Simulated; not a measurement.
**Sr (Strontium): elastic constants**

Computed with an electronic-structure code (DFT PBE, scalar-relativistic, plane waves, PAW, unless a step's input says otherwise).

**1. Starting point**

The structure is cubic, space group Fm-3m (No. 225). The conventional cell has a = 6.026 Å, b = 6.026 Å, c = 6.026 Å, α = 90.00°, β = 90.00°, γ = 90.00°. Sr (site symmetry m-3m) is surrounded by 12 Sr at 4.26 Å.

As a file:

```
CELL_PARAMETERS angstrom
0.00000 3.01282 3.01282
3.01282 0.00000 3.01282
3.01282 3.01282 0.00000
ATOMIC_POSITIONS crystal
Sr 0.00000 0.00000 0.00000
```

This cell was relaxed beforehand with the same method: volume 54.70 Å³/atom, gap on the mesh none (metal).

**2. A stricter relaxation, with the smearing for a metal**

Response runs need a geometry at rest under their own mesh and occupations; hence this stricter relaxation.

Input file input.yaml:

```yaml
crystal:
  lattice:
    - [0.0, 3.0128193955, 3.0128193955]
    - [3.0128193955, 0.0, 3.0128193955]
    - [3.0128193955, 3.0128193955, 0.0]
  atoms:
    - { symbol: Sr, position: [0.0, 0.0, 0.0] }
basis:
  ecutwfc: 420
kpoints:
  mp_grid: { grid: [12, 12, 12] }
hamiltonian:
  xc: pbe
scf:
  occupations: { method: fermi_dirac, width: 0.15 }
output:
  forces: true
  stress: true
  eigenvalues: true
relax:
  adjacent_minimum: "off"
  f_tol: 0.001
  max_steps: 60
  cell: { stress_tol: 0.01 }
```

The run is started by

```console
$ dft run input.yaml --threads 1 --pin off --max-ram 2560MiB --backend cpu --events-out ev --progress --plain --runs-dir out
```

Q: Estimate wall time and peak memory on 1 thread of Intel Xeon Platinum 8488C (Sapphire Rapids), shared host.

About 5.6 s, with a peak of 0.36 GiB.
